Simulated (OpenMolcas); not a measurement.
**GeF2 (SMILES [F][Ge][F]) at SOS-MP2/def2-QZVP (Cholesky decomposition, electric field 0.005 a.u., field axis x)**

Aim: the energy change on altering one bond length of GeF2 at SOS-MP2/def2-QZVP (Cholesky decomposition, electric field 0.005 a.u., field axis x), from 2 runs. 

The calculation is run with OpenMolcas 26.06.

4 further runs of the same task are left out: 4 set aside as unsound or not needed.

**What is known from experiment.**

Gas-phase and matrix data for the germanium difluoride molecule, GeF₂

All values here are compiled in reference works and describe the single GeF₂ molecule, not the solid difluoride. The structure is the best established part. Microwave spectroscopy of the gas gives an equilibrium Ge–F bond length of 1.7321 Å [3] and an equilibrium F–Ge–F angle of 97.17° [3] or 97.15° [4]. Being equilibrium parameters, they can be set directly beside a computed energy minimum. The electric dipole moment of the gas-phase molecule is 2.61 D [2].

The electronic origin T₀₀ of the lowest-lying ³B₁ state, measured from the ¹A₁ ground state by electronic spectroscopy of the gas, is 30582.7 cm⁻¹ [5]. It connects the vibrational ground levels of the two states and is neither a vertical excitation energy nor a difference between potential minima.

For the molecule held in a matrix, two sets of stretching wavenumbers are compiled. One places the symmetric stretch ν₁ at 692 cm⁻¹ and the antisymmetric stretch ν₃ at 663 cm⁻¹ [6]; the other has 685 and 655 cm⁻¹ [7]. The sets differ by 7 to 8 cm⁻¹, but in both the symmetric stretch is the higher of the two. The bend ν₂ is given as 263 cm⁻¹ [7], a value that may come from gas-phase work rather than from a matrix. Anharmonicity lowers the observed stretching fundamentals by roughly 1% relative to computed harmonic wavenumbers.

The enthalpy of formation of the gas from the elements at 298 K is −574 ± 20 kJ/mol [1]. An uncertainty of that size, about 0.2 eV per molecule, allows only a coarse check on computed energies.

Sources

[1] a printed reference work, on enthalpies of formation of free radicals
[2] a printed reference work, on electric dipole moments of small molecules
[3] a printed reference work, on gas-phase molecular structures, bond lengths and angles
[4] a printed reference work, on gas-phase structures of small inorganic molecules
[5] a printed reference work, on spectroscopy of triatomic heavy carbene analogs
[6] a printed reference work, on vibrational frequencies of triatomic metal halide molecules
[7] a printed reference work, on vibrational frequencies of triatomic metal halides

This is context; the session makes no direct comparison.

## (1) The system as given

GeF2: 3 atoms, total charge 0, spin state singlet. As SMILES, `[F][Ge][F]`. The shape comes from GFN2-xTB, which is rough for such elements, and wasn't checked as a minimum.

Bond lengths: Ge1–F2 1.800 Å, Ge1–F3 1.798 Å. Angles: F2–Ge1–F3 94.7°.

## (2) The energy at SOS-MP2/def2-QZVP (Cholesky decomposition, electric field 0.005 a.u., field axis x)

File mol.input:

```
&GATEWAY
BasLib
$CurrDir
Coord
3
bohr
Ge     0.00850377    -0.01496663    -1.53510012
F      2.49596916    -0.03543236     0.78450090
F     -2.50449183     0.05039900     0.75059922
Basis
def2-QZVP
Group
NoSym
&SEWARD
High
&FFPT
Dipole
X -0.005
&SCF
PrOrbitals
1 1
&MBPT2
SOSMP2
Frozen
11
```

The basis set def2-QZVP is read from a file made from the Basis Set Exchange's data (not shown).

Command:

```sh
export MOLCAS_MEM=1860
pymolcas mol.input > mol.log
```

Standard output:

```text
--- Start Module: gateway ---
[...]
--- Stop Module: gateway /rc=_RC_ALL_IS_WELL_ ---
[...]
      Basis functions          189
[...]
--- Start Module: scf ---
[...]
       Convergence after  11 Iterations
[...]
::    Total SCF energy                              -2274.4614368877
[...]
      Total spin, S                                     0.0000000000
[...]
      Total electronic charge=   50.000000
      Total            charge=   -0.000000
[...]
      Dipole Moment (debye):
      Origin of the operator (angstrom)=    0.0022   -0.0039   -0.3986
                   X=  3.8728E-01               Y= -3.2992E-02               Z= -3.3264E+00           Total=  3.3491E+00
      Quadrupole Moment (debye*angstrom):
[...]
--- Stop Module: scf /rc=_RC_ALL_IS_WELL_ ---
[...]
--- Start Module: mbpt2 ---
[...]
WARNING!
Default frozen orbitals as non valence orbitals is overwritten by user input.
Default values:  16
[...]
::    Total MBPT2 energy                            -2275.2448159822
[...]
--- Stop Module: mbpt2 /rc=_RC_ALL_IS_WELL_ ---
[...]
```

It took 54 s on 1 thread of Arm Neoverse V1, shared host; peak memory 0.29 GiB.

## (3) The distorted shape

File mol.inp:

```
&GATEWAY
BasLib=$CurrDir
Coord
3
bohr
Ge    -1.23524216    -0.00473376    -2.69491386
F      2.49596916    -0.03543236     0.78450090
F     -3.74823775     0.06063186    -0.40921452
Basis=def2-QZVP
Group=NoSym
&SEWARD
High
&FFPT
Dipole
X -0.005
&SCF
PrOrbitals=1 1
&MBPT2
SOSMP2
Frozen=11
```

The basis set def2-QZVP is read from a file made from the Basis Set Exchange's data (not shown).

Command:

```sh
export MOLCAS_MEM=1860
pymolcas mol.inp > mol.log
```

Standard output:

```text
--- Start Module: gateway ---
[...]
--- Stop Module: gateway /rc=_RC_ALL_IS_WELL_ ---
[...]
      Basis functions          189
[...]
--- Start Module: scf ---
[...]
       Convergence after  13 Iterations
[...]
::    Total SCF energy                              -2274.3247624944
[...]
      Total spin, S                                     0.0000000000
[...]
      Total electronic charge=   50.000000
      Total            charge=   -0.000000
[...]
      Dipole Moment (debye):
      Origin of the operator (angstrom)=   -0.5442    0.0006   -0.9082
                   X= -4.2001E+00               Y=  6.0038E-03               Z= -7.4267E+00           Total=  8.5321E+00
      Quadrupole Moment (debye*angstrom):
[...]
--- Stop Module: scf /rc=_RC_ALL_IS_WELL_ ---
[...]
--- Start Module: mbpt2 ---
[...]
WARNING!
Default frozen orbitals as non valence orbitals is overwritten by user input.
Default values:  16
[...]
::    Total MBPT2 energy                            -2275.1194882008
[...]
--- Stop Module: mbpt2 /rc=_RC_ALL_IS_WELL_ ---
[...]
```

Wall time 52 s (1 thread of Arm Neoverse V1, shared host).

## (4) Results

Level: SOS-MP2/def2-QZVP (Cholesky decomposition, electric field 0.005 a.u., field axis x), 11 core orbitals frozen.

| quantity | value |
| --- | --- |
| first shape: total energy | -2275.24482 Eh |
| first shape: dipole moment (mean-field density) | 3.35 D |
| first shape: HOMO–LUMO gap (Hartree–Fock orbitals) | 12.14 eV |
| first shape: correlation energy (11 core orbitals frozen) | -783.4 mEh |
| distorted shape: total energy | -2275.11949 Eh |
| distorted shape: dipole moment (mean-field density) | 8.53 D |
| distorted shape: HOMO–LUMO gap (Hartree–Fock orbitals) | 9.77 eV |
| distorted shape: correlation energy (11 core orbitals frozen) | -794.7 mEh |
| energy change with the Ge1–F2 bond stretched from 1.800 to 2.700 Å | 3.410 eV |

**Reading.** One bond (distorted shape) is far stretched, which a spin-restricted single reference describes badly; perturbation theory on it can break down and give far too much correlation. With the Ge1–F2 bond stretched from 1.800 to 2.700 Å the energy rises by 3.41 eV (79 kcal/mol). The first shape isn't relaxed at this level, so the change isn't measured from a minimum. A restricted reference can't describe the breaking bond well at this length. Mulliken charges (first shape) of the mean-field density run from -0.57 on F3 to +1.10 on Ge1; in a basis this large or diffuse they mean little. Mulliken charges (distorted shape) of the mean-field density run from -0.74 on F2 to +1.26 on Ge1; in a basis this large or diffuse they mean little.
